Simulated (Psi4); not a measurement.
# U-wB97X-D/def2-TZVP (density fitting with def2-universal-jkfit, sweep point 3) run of SiH (SMILES [SiH])

Aim: a geometry optimisation of SiH. Input form: a Python script.

The results are computed with Psi4 1.11.

1 further run of the same task is left out (set aside as unsound or not needed).

**Experimental background.**

Silylidyne, SiH: measured properties of the free radical

All values refer to the gas-phase diatomic molecule and, apart from the plasma measurement, describe its ground state. All are taken from reference works.

Electronic spectroscopy gives the rotational constant of the X ²Π state, B_e = 7.500 cm⁻¹ [5]. For ²⁸SiH this constant corresponds to the compiled bond lengths, which are 1.520 Å [2] and 1.521 Å [3].

For the vibration, molecular spectroscopy gives a harmonic wavenumber ω_e of 2045 cm⁻¹ for ²⁸SiH [4], while another compilation has 2041.8 cm⁻¹ [2]. Both are harmonic constants, so they compare directly with a calculated harmonic frequency and not with an anharmonic fundamental.

Laser-induced fluorescence detects the radical in silane or disilane plasmas, where it is excited from X ²Π to A ²Δ at 413 nm [6]. This corresponds to a photon energy of about 3.0 eV.

The compiled dissociation energy D₀ is 3.06 eV [4]. It is counted from the lowest vibrational level, so a well depth calculated without zero-point energy should be larger by roughly 0.13 eV, which far exceeds the last digit quoted.

Compiled thermochemical data give an enthalpy of formation from the elements of 376.6 ± 8.4 kJ/mol at 298 K [1]. That uncertainty, nearly 0.1 eV, limits how closely the value can test a calculated energy.

Sources

[1] a printed reference work, on enthalpies of formation of free radicals
[2] a printed reference work, on ab initio calculations of small molecule properties
[3] a printed reference work, on bond force constants and lengths of diatomic molecules
[4] a printed reference work, on spectroscopic constants of diatomic molecules
[5] a printed reference work, on spectroscopic constants of diatomic molecules
[6] a printed reference work, on laser-induced fluorescence detection of plasma species

The runs below aren't set against these values.

### Step 1. The structure to begin with

SiH: 2 atoms, total charge 0, spin state doublet. As SMILES, `[SiH]`. Geometry: relaxed at GFN2-xTB. The run starts from this shape.

Bond lengths: Si1–H2 1.517 Å.

### Step 2. A geometry optimisation at U-wB97X-D/def2-TZVP (density fitting with def2-universal-jkfit, sweep point 3)

Contents of hsi.py:

```python
import psi4

psi4.set_memory(1600000000)
psi4.set_num_threads(1)
psi4.core.set_output_file('psi4.out', False)

mol = psi4.geometry("""
0 2
Si     0.000000     0.000000     0.000000
H      0.000000     0.000000     1.516560
symmetry c1
""")

psi4.set_options({
    'basis': 'def2-TZVP',
    'reference': 'uks',
    'puream': True,
    'scf_type': 'df',
    'dft_radial_points': 99,
    'dft_spherical_points': 590,
    'df_basis_scf': 'def2-universal-jkfit',
    'g_convergence': 'gau_tight',
    'geom_maxiter': 50,
    'maxiter': 150,
})

e_tot, wfn = psi4.optimize('wb97x-d', return_wfn=True)
print(f'total energy {e_tot:.8f} hartree = {e_tot * 27.211386:.5f} eV')
print(mol.to_string(dtype='xyz', units='Angstrom'))
```

On the command line:

```console
python hsi.py
```

psi4.out:

```text
[...]
  Running in c1 symmetry.
[...]
  Nuclear repulsion =    4.885056278274516
[...]
  Multiplicity = 2
[...]
  Nalpha       = 8
  Nbeta        = 7
[...]
    Number of basis functions: 43
[...]
   @DF-UKS iter   1:  -289.97045147880596   -5.07875e-01   5.43953e-03 DIIS/ADIIS
[...]
   @DF-UKS iter   5:  -289.98135106725749   -6.25278e-13   3.26874e-09 DIIS
[...]
   @S^2 Observed:                7.549031146E-01
[...]
    Orbital Energies [Eh]
    ---------------------
    Alpha Occupied:
       1A    -66.298004     2A     -5.418328     3A     -3.767104
       4A     -3.762930     5A     -3.756648     6A     -0.580232
       7A     -0.359302     8A     -0.264580
    Alpha Virtual:
       9A     -0.051259    10A      0.109851    11A      0.227968
      12A      0.257994    13A      0.263688    14A      0.268028
      15A      0.270786    16A      0.275159    17A      0.275691
      18A      0.281654    19A      0.420171    20A      0.558822
      21A      1.014359    22A      1.018788    23A      1.019880
      24A      1.025786    25A      1.032866    26A      1.036364
[...]
  @DF-UKS Final Energy:  -289.98135106725749
   => Energetics <=
    Nuclear Repulsion Energy =              4.8582592004836993
    One-Electron Energy =                -411.0549763430827852
    Two-Electron Energy =                 131.5513868220460552
    DFT Exchange-Correlation Energy =     -15.3360151407964569
    Empirical Dispersion Energy =          -0.0000056059080148
    VV10 Nonlocal Energy =                  0.0000000000000000
    Total Energy =                       -289.9813510672575489
[...]
 Multipole Moments:
 ------------------------------------------------------------------------------------
     Multipole            Electronic (a.u.)      Nuclear  (a.u.)        Total (a.u.)
 ------------------------------------------------------------------------------------
 L = 1.  Multiply by 2.5417464519 to convert [e a0] to [Debye]
 Dipole X            :          0.0000000            0.0000000            0.0000000
 Dipole Y            :         -0.0000000            0.0000000           -0.0000000
 Dipole Z            :         -1.3121480            1.3787073            0.0665593
 Magnitude           :                                                    0.0665593
[...]
  -Total Gradient:
     Atom            X                  Y                   Z
    ------   -----------------  -----------------  -----------------
       1        0.000000000000    -0.000000000000     0.000047723553
       2        0.000000000000     0.000000000000     0.000045196499
[...]
    Final optimized geometry and variables:
    Molecular point group: c1
    Full point group: C_inf_v
    Geometry (in Angstrom), charge = 0, multiplicity = 2:
    SI           0.000000000000     0.000000000000    -0.053022969392
    H            0.000000000000     0.000000000000     1.471902038446
[...]
```

On the terminal:

```text
Some dependencies such as QCElemental have not yet finished migration to pydantic v2. If issues are encountered please downgrade pydantic or upgrade QCElemental as appropriate
	Denominators (dg)(dq) or (dq)(dq) are very small.
	Skipping Hessian update for step 2.
	Energy has increased in a minimization.
	Energy ratio indicates iffy step.
	Intrafrag trust radius decreased to   0.25.
Optimizer: Optimization complete!
total energy -289.98135107 hartree = -7890.79448 eV
2
0 2 HSi
Si                    0.000000000000     0.000000000000    -0.053022969392
H                     0.000000000000     0.000000000000     1.471902038446
```

Wall time 11 s (1 thread of Intel Xeon Platinum 8488C (Sapphire Rapids), shared host); peak memory 0.38 GiB.

Step by step:

```
step  energy from the first frame kept (eV)  largest force (eV/Å)
   0                                 0.0000                0.1291
   1                                -0.0005                0.0059
   2                                -0.0005                0.0024
```

After the run. Bond lengths: Si1–H2 1.525 Å.

### Step 3. Outcome

Level: U-wB97X-D/def2-TZVP (density fitting with def2-universal-jkfit, sweep point 3).

```
                          quantity          value
           total energy at the end  -289.98135 Eh
                     dipole moment         0.17 D
HOMO energy (highest over α and β)       -7.20 eV
 LUMO energy (lowest over α and β)       -1.39 eV
                       bond length        1.525 Å
                 dispersion energy   -0.01 kJ/mol
                              ⟨S²⟩          0.755
```

At the final geometry: Bond lengths: Si1–H2 1.525 Å. The optimisation took 3 steps and changed the energy by -0.001 eV.
